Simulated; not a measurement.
**PHO: geometry and frequencies at several levels**

Aim: geometry and frequencies at several levels, for PHO, with the cost of each level.

Computed with an electronic-structure code (the levels named in each step, unless a step's input says otherwise).

**Experimental background.**

A printed reference work, data compilation reports, for the gas of HOP: rotational constant 8.855 cm⁻¹.

The runs below are set against these values where they give the same quantity.

## 1. Starting point

Bond lengths: O1–P2 1.455 Å, P2–H3 1.471 Å. Angles: O1–P2–H3 103.8°.

As a file:

```xyz
3

O     0.9111   -0.3553   -0.0003
P    -0.4280    0.2148   -0.0002
H    -1.3108   -0.9618    0.0100
```

## 2. A rough first relaxation, PBE-D4/def2-SVP

input.yaml

```yaml
crystal:
  periodic: [false, false, false]
  atoms:
    - { symbol: O, position_ang: [0.9111, -0.35528, -0.00027] }
    - { symbol: P, position_ang: [-0.42797, 0.21482, -0.00019] }
    - { symbol: H, position_ang: [-1.31075, -0.96184, 0.01002] }
basis:
  gaussian: { orbitals: def2-SVP }
hamiltonian:
  xc: pbe
  dispersion: d4
relax:
  f_tol: 0.03
  max_steps: 200
```

Command:

```sh
$ dft run input.yaml --threads 2 --pin off --max-ram 5120MiB --backend cpu --events-out ev --progress --plain --runs-dir out
```

What it wrote (excerpt; [...] marks lines left out):

```text
Warning: RAYON_NUM_THREADS=2 ignored (pool sized by the plan → 2); use --threads N
[...]
Functional definition: PBE
[...]
408 factors; their error is unknown
[...]
mean field -11339.90722067 eV, -416.7339038946 hartree, gradient 9.0e-6 eV, S^2 0.000000; 0 other end points of the search recorded, 0 dependent functions left out
[...]
reference -11339.90723970 eV, -416.7339045937 hartree; 12, 12 occupied and 25, 25 virtual orbitals, 408 factors
relax step   1: F+E_penalty+E_count = -11339.93629325 eV  Δ(F+E_penalty+E_count) = +0.000e0 eV  max|allowed force component| = 3.781e0 eV/Å  Δτ_max = 0.0000 Å  (25 SCF iters, accepted)
[...]
relax step   4: F+E_penalty+E_count = -11340.06371371 eV  Δ(F+E_penalty+E_count) = -8.011e-4 eV  max|allowed force component| = 3.038e-2 eV/Å  Δτ_max = 0.0039 Å  (25 SCF iters, accepted)
[...]
relax step   5: F+E_penalty+E_count = -11340.06373090 eV  Δ(F+E_penalty+E_count) = -1.719e-5 eV  max|allowed force component| = 5.974e-3 eV/Å  Δτ_max = 0.0009 Å  (18 SCF iters, accepted)
408 factors; their error is unknown
mean field -11340.03474754 eV, -416.7385904206 hartree, gradient 2.7e-5 eV, S^2 0.000000; 1 other end points of the search recorded, 0 dependent functions left out
[...]
reference -11340.03476677 eV, -416.7385911272 hartree; 12, 12 occupied and 25, 25 virtual orbitals, 408 factors
Total energy: -11340.06375012 eV, -416.7396562457 hartree
Atom 0 at     0.963680    -0.349988    -0.000454 Å, force    -0.002673    -0.000880     0.000013 eV/Å
Atom 1 at    -0.441742     0.220768    -0.000190 Å, force     0.004235     0.005974    -0.000051 eV/Å
Atom 2 at    -1.349558    -0.973080     0.010204 Å, force    -0.001562    -0.005094     0.000038 eV/Å
Dipole moment:    -0.402065     0.111849     0.000412 e Å
```

It took 4 s on 2 threads of Intel Xeon at 2.50GHz (Skylake/Cascade Lake), shared host; peak memory 0.11 GiB.

Relaxation path:

| step | E - E(step 1) (eV) | largest force component (eV/Å) |
| --- | --- | --- |
| 1 | 0.0000 | 3.7806 |
| 2 | -0.0993 | 1.6715 |
| 3 | -0.1266 | 0.2694 |
| 4 | -0.1274 | 0.0304 |
| 5 | -0.1274 | 0.0060 |

Step 1 is the start.

Before: Bond lengths: O1–P2 1.455 Å, P2–H3 1.471 Å. Angles: O1–P2–H3 103.8°.

After: Bond lengths: O1–P2 1.517 Å, P2–H3 1.500 Å. Angles: O1–P2–H3 105.1°.

## 3. Relaxation, PBE0-D4/def2-TZVPP

input.yaml

```yaml
crystal:
  periodic: [false, false, false]
  atoms:
    - { symbol: O, position_ang: [0.96368039, -0.34998791, -0.00045422] }
    - { symbol: P, position_ang: [-0.44174247, 0.22076826, -0.00018973] }
    - { symbol: H, position_ang: [-1.34955792, -0.97308035, 0.01020396] }
basis:
  gaussian: { orbitals: def2-TZVPP }
hamiltonian:
  xc: pbe0
  dispersion: d4
relax:
  f_tol: 0.002
  max_steps: 150
```

Command:

```sh
$ dft run input.yaml --threads 2 --pin off --max-ram 5120MiB --backend cpu --events-out ev --progress --plain --runs-dir out
```

What it wrote (excerpt; [...] marks lines left out):

```text
Warning: RAYON_NUM_THREADS=2 ignored (pool sized by the plan → 2); use --threads N
[...]
Functional definition: PBE0
[...]
510 factors; their error is unknown
[...]
mean field -11346.59084689 eV, -416.9795226277 hartree, gradient 3.7e-5 eV, S^2 0.000000; 0 other end points of the search recorded, 0 dependent functions left out
[...]
reference -11346.59086578 eV, -416.9795233219 hartree; 12, 12 occupied and 75, 75 virtual orbitals, 510 factors
relax step   1: F+E_penalty+E_count = -11346.61452617 eV  Δ(F+E_penalty+E_count) = +0.000e0 eV  max|allowed force component| = 2.096e0 eV/Å  Δτ_max = 0.0000 Å  (27 SCF iters, accepted)
[...]
relax step   5: F+E_penalty+E_count = -11346.66964775 eV  Δ(F+E_penalty+E_count) = -4.326e-6 eV  max|allowed force component| = 4.674e-3 eV/Å  Δτ_max = 0.0009 Å  (31 SCF iters, accepted)
[...]
relax step   6: F+E_penalty+E_count = -11346.66964861 eV  Δ(F+E_penalty+E_count) = -8.633e-7 eV  max|allowed force component| = 1.818e-5 eV/Å  Δτ_max = 0.0002 Å  (31 SCF iters, accepted)
510 factors; their error is unknown
[...]
mean field -11346.64593503 eV, -416.9815470797 hartree, gradient 1.1e-5 eV, S^2 0.000000; 1 other end points of the search recorded, 0 dependent functions left out
[...]
reference -11346.64595386 eV, -416.9815477715 hartree; 12, 12 occupied and 75, 75 virtual orbitals, 510 factors
Total energy: -11346.66966744 eV, -416.9824192293 hartree
Atom 0 at     0.927421    -0.354484    -0.000322 Å, force    -0.000013    -0.000010     0.000000 eV/Å
Atom 1 at    -0.437468     0.212991    -0.000151 Å, force     0.000001     0.000018    -0.000000 eV/Å
Atom 2 at    -1.317572    -0.960807     0.010033 Å, force     0.000012    -0.000008     0.000000 eV/Å
Dipole moment:    -0.469685     0.110959     0.000610 e Å
```

It took 11 s on 2 threads of Intel Xeon at 2.50GHz (Skylake/Cascade Lake), shared host; peak memory 0.13 GiB.

The steps of the relaxation:

```csv
step,energy from step 1 (eV),largest force component (eV/Å)
1,0.0000,2.0956
2,-0.0434,0.9997
3,-0.0550,0.0493
4,-0.0551,0.0112
5,-0.0551,0.0047
6,-0.0551,0.0000
```

Step 1 is the start.

Before: Bond lengths: O1–P2 1.517 Å, P2–H3 1.500 Å. Angles: O1–P2–H3 105.1°.

After: Bond lengths: O1–P2 1.478 Å, P2–H3 1.467 Å. Angles: O1–P2–H3 104.3°.

## 4. Relaxation, CCSD(T)/cc-pV(T+d)Z

input.yaml

```yaml
crystal:
  periodic: [false, false, false]
  atoms:
    - { symbol: O, position_ang: [0.92742058, -0.35448427, -0.00032164] }
    - { symbol: P, position_ang: [-0.43746847, 0.21299104, -0.00015101] }
    - { symbol: H, position_ang: [-1.31757211, -0.96080677, 0.01003265] }
basis:
  gaussian: { orbitals: "cc-pV(T+d)Z.json" }
correlation:
  method: ccsd_t
relax:
  f_tol: 0.002
  max_steps: 40
```

Command:

```sh
$ dft run input.yaml --threads 2 --pin off --max-ram 5120MiB --backend cpu --events-out ev --progress --plain --runs-dir out
```

What it wrote (excerpt; [...] marks lines left out):

```text
Warning: RAYON_NUM_THREADS=2 ignored (pool sized by the plan → 2); use --threads N
[...]
Functional definition: HF
[...]
563 factors; integrals over basis functions are off by at most 3.7e-4 eV
[...]
mean field -11325.47021435 eV, -416.2033536979 hartree, gradient 1.6e-6 eV, S^2 0.000000; 0 other end points of the search recorded, 0 dependent functions left out; unrestricted orbitals would lower it
6 core orbitals not correlated: weight in the atoms' cores, before any rotation towards them, 1.000 or more for the frozen orbitals, at most 0.000 for the correlated occupied ones
reference -11325.47021435 eV, -416.2033536979 hartree; 6, 6 occupied and 71, 71 virtual orbitals, 563 factors
second order -10.36978191 eV of doubles, -0.00000000 eV of singles
cycle   1  -10.22576844 eV  change    1.4e-1 eV  update   1.1e-1
[...]
perturbative correction -0.50273984 eV, -0.0184753483 hartree
[...]
mean field -11325.44378401 eV, -416.2023824009 hartree, gradient 1.6e-6 eV, S^2 0.000000; 1 other end points of the search recorded, 0 dependent functions left out; unrestricted orbitals would lower it
6 core orbitals not correlated: weight in the atoms' cores, before any rotation towards them, 1.000 or more for the frozen orbitals, at most 0.000 for the correlated occupied ones
reference -11325.44378401 eV, -416.2023824009 hartree; 6, 6 occupied and 71, 71 virtual orbitals, 563 factors
second order -10.40492326 eV of doubles, -0.00000000 eV of singles
[...]
cycle  12  -10.72751818 eV  change   -1.7e-6 eV  update   2.4e-6
perturbative correction -0.50927771 eV, -0.0187156107 hartree
[...]
Total energy: -11336.68057990 eV, -416.6153270333 hartree
Atom 0 at     0.935534    -0.353792    -0.000349 Å, force    -0.000915    -0.000787     0.000008 eV/Å
Atom 1 at    -0.443735     0.208606    -0.000104 Å, force    -0.000424     0.000828    -0.000004 eV/Å
Atom 2 at    -1.319419    -0.957115     0.010014 Å, force     0.001339    -0.000042    -0.000004 eV/Å
Dipole moment:    -0.445568     0.106346     0.000572 e Å
```

It took 47 s on 2 threads of Intel Xeon at 2.50GHz (Skylake/Cascade Lake), shared host; peak memory 0.32 GiB.

Step by step:

```
step  energy from step 1 (eV)  largest force component (eV/Å)
   1                   0.0000                          0.6689
   2                  -0.0035                          0.3419
   3                  -0.0046                          0.0354
   4                  -0.0047                          0.0013
```

Step 1 is the start.

Before: Bond lengths: O1–P2 1.478 Å, P2–H3 1.467 Å. Angles: O1–P2–H3 104.3°.

After: Bond lengths: O1–P2 1.490 Å, P2–H3 1.458 Å. Angles: O1–P2–H3 104.7°.

## 5. Frequencies, CCSD(T)/cc-pV(T+d)Z

input.yaml

```yaml
crystal:
  periodic: [false, false, false]
  atoms:
    - { symbol: O, position_ang: [0.93553396, -0.35379167, -0.00034926] }
    - { symbol: P, position_ang: [-0.44373483, 0.20860635, -0.00010449] }
    - { symbol: H, position_ang: [-1.31941913, -0.95711468, 0.01001375] }
basis:
  gaussian: { orbitals: "cc-pV(T+d)Z.json" }
correlation:
  method: ccsd_t
phonons: {}
```

Command:

```sh
$ dft run input.yaml --threads 2 --pin off --max-ram 5120MiB --backend cpu --events-out ev --progress --plain --runs-dir out
```

What it wrote (excerpt; [...] marks lines left out):

```text
Warning: RAYON_NUM_THREADS=2 ignored (pool sized by the plan → 2); use --threads N
[...]
Functional definition: HF
[...]
563 factors; integrals over basis functions are off by at most 3.7e-4 eV
[...]
mean field -11325.44378402 eV, -416.2023824011 hartree, gradient 1.6e-6 eV, S^2 0.000000; 0 other end points of the search recorded, 0 dependent functions left out; unrestricted orbitals would lower it
6 core orbitals not correlated: weight in the atoms' cores, before any rotation towards them, 1.000 or more for the frozen orbitals, at most 0.000 for the correlated occupied ones
reference -11325.44378402 eV, -416.2023824011 hartree; 6, 6 occupied and 71, 71 virtual orbitals, 563 factors
second order -10.40492326 eV of doubles, -0.00000000 eV of singles
cycle   1  -10.24156974 eV  change    1.6e-1 eV  update   1.1e-1
[...]
perturbative correction -0.50927773 eV, -0.0187156113 hartree
[...]
6 core orbitals not correlated: weight in the atoms' cores, before any rotation towards them, 1.000 or more for the frozen orbitals, at most 0.000 for the correlated occupied ones
reference -11325.44329268 eV, -416.2023643449 hartree; 6, 6 occupied and 71, 71 virtual orbitals, 563 factors
second order -10.40529814 eV of doubles, -0.00000000 eV of singles
[...]
cycle  12  -10.72789020 eV  change   -2.1e-6 eV  update   2.4e-6
perturbative correction -0.50938271 eV, -0.0187194693 hartree
[...]
Total energy: -11336.68058009 eV, -416.6153270401 hartree
Atom 0 at     0.935534    -0.353792    -0.000349 Å, force    -0.000915    -0.000787     0.000008 eV/Å
Atom 1 at    -0.443735     0.208606    -0.000104 Å, force    -0.000424     0.000829    -0.000004 eV/Å
Atom 2 at    -1.319419    -0.957115     0.010014 Å, force     0.001339    -0.000042    -0.000004 eV/Å
Dipole moment:    -0.445568     0.106346     0.000572 e Å
Vibrations: 1008.62 1199.22 2143.06 cm⁻¹, zero-point energy 0.269722 eV
```

Run time: 2 min. Hardware: 2 threads of Intel Xeon at 2.50GHz (Skylake/Cascade Lake), shared host; peak memory 0.32 GiB.

Harmonic frequencies (cm⁻¹; negative: imaginary): 1009, 1199, 2143.

## 6. Relaxation, CCSD(T)/cc-pwCVTZ, all electrons

input.yaml, as its differences from that of step 5:

```diff
@@ -7,5 +7,8 @@
 basis:
-  gaussian: { orbitals: "cc-pV(T+d)Z.json" }
+  gaussian: { orbitals: cc-pwCVTZ.json }
 correlation:
   method: ccsd_t
-phonons: {}
+  frozen_orbitals: { H: 0, O: 0, P: 0 }
+relax:
+  f_tol: 0.002
+  max_steps: 40
```

Command:

```sh
$ dft run input.yaml --threads 2 --pin off --max-ram 5120MiB --backend cpu --events-out ev --progress --plain --runs-dir out
```

What it wrote (excerpt; [...] marks lines left out):

```text
Warning: RAYON_NUM_THREADS=2 ignored (pool sized by the plan → 2); use --threads N
[...]
Functional definition: HF
[...]
749 factors; integrals over basis functions are off by at most 4.1e-4 eV
[...]
mean field -11325.48927436 eV, -416.2040541403 hartree, gradient 1.9e-6 eV, S^2 0.000000; 0 other end points of the search recorded, 0 dependent functions left out; unrestricted orbitals would lower it
reference -11325.48927436 eV, -416.2040541403 hartree; 12, 12 occupied and 104, 104 virtual orbitals, 749 factors
second order -19.86971780 eV of doubles, -0.00000000 eV of singles
cycle   1  -19.63729472 eV  change    2.3e-1 eV  update   1.1e-1
[...]
perturbative correction -0.61825398 eV, -0.0227204148 hartree
[...]
relax step   1: F+E_penalty+E_count = -11346.27438851 eV  Δ(F+E_penalty+E_count) = +0.000e0 eV  max|allowed force component| = 3.708e-1 eV/Å  Δτ_max = 0.0000 Å  (49 SCF iters, accepted)
[...]
749 factors; integrals over basis functions are off by at most 4.1e-4 eV
[...]
mean field -11325.51167420 eV, -416.2048773192 hartree, gradient 7.5e-6 eV, S^2 0.000000; 1 other end points of the search recorded, 0 dependent functions left out; unrestricted orbitals would lower it
reference -11325.51167420 eV, -416.2048773192 hartree; 12, 12 occupied and 104, 104 virtual orbitals, 749 factors
second order -19.84760495 eV of doubles, -0.00000000 eV of singles
[...]
cycle  12  -20.15095245 eV  change   -2.6e-6 eV  update   2.4e-6
perturbative correction -0.61330801 eV, -0.0225386535 hartree
[...]
Total energy: -11346.27593466 eV, -416.9679498166 hartree
Atom 0 at     0.930497    -0.353554    -0.000336 Å, force    -0.000285     0.000584    -0.000003 eV/Å
Atom 1 at    -0.442145     0.206660    -0.000096 Å, force     0.001636     0.000478    -0.000008 eV/Å
Atom 2 at    -1.315972    -0.955406     0.009993 Å, force    -0.001351    -0.001062     0.000011 eV/Å
Dipole moment:    -0.445072     0.106594     0.000569 e Å
```

Run time: 10 min. Hardware: 2 threads of Intel Xeon at 2.50GHz (Skylake/Cascade Lake), shared host; peak memory 0.93 GiB.

The steps of the relaxation:

| step | E - E(step 1) (eV) | largest force component (eV/Å) |
| --- | --- | --- |
| 1 | 0.0000 | 0.3708 |
| 2 | -0.0011 | 0.1910 |
| 3 | -0.0015 | 0.0084 |
| 4 | -0.0015 | 0.0016 |

Step 1 is the start.

Before: Bond lengths: O1–P2 1.490 Å, P2–H3 1.458 Å. Angles: O1–P2–H3 104.7°.

After: Bond lengths: O1–P2 1.483 Å, P2–H3 1.454 Å. Angles: O1–P2–H3 104.7°.

## 7. Geometries side by side

| level | O1–P2 (Å) | rotational constants (MHz) | dipole (D) | highest frequency (cm⁻¹) | CPU time |
| --- | --- | --- | --- | --- | --- |
| PBE0-D4/def2-TZVPP | 1.4782 | 262260, 21187, 19603 | 2.32 | - | 18 s |
| CCSD(T)/cc-pV(T+d)Z | 1.4895 | 266710, 20858, 19345 | 2.20 | 2143 | 86 s |
| CCSD(T)/cc-pwCVTZ, all electrons | 1.4826 | 268240, 21052, 19520 | 2.20 | - | 19 min |

Constants are for the commonest isotopes at the equilibrium geometry; times are CPU times of the relaxations.

## 8. What came out

```
                                 quantity              value
O1–P2 at CCSD(T)/cc-pwCVTZ, all electrons            1.483 Å
       frequencies at CCSD(T)/cc-pV(T+d)Z  1009 to 2143 cm⁻¹
```

The O–P distance spreads over 0.011 Å, from PBE0-D4/def2-TZVPP (shortest) to CCSD(T)/cc-pV(T+d)Z. The geometry at CCSD(T)/cc-pwCVTZ, all electrons gives a rotational constant A of 8.9476 cm⁻¹ for the commonest isotopes; measured is 8.855 cm⁻¹ (a printed reference work, data compilation), a miss of +1.0 %. Ground-state constants hold zero-point motion. The misses by level: PBE0-D4/def2-TZVPP -1.2 % (18 s); CCSD(T)/cc-pV(T+d)Z +0.5 % (86 s); CCSD(T)/cc-pwCVTZ, all electrons +1.0 % (19 min). No mode is imaginary, so the geometry is a minimum. A T1 diagnostic of 0.021 (charge +0) lies over the usual mark for one of the runs, a hint of some multireference character there.
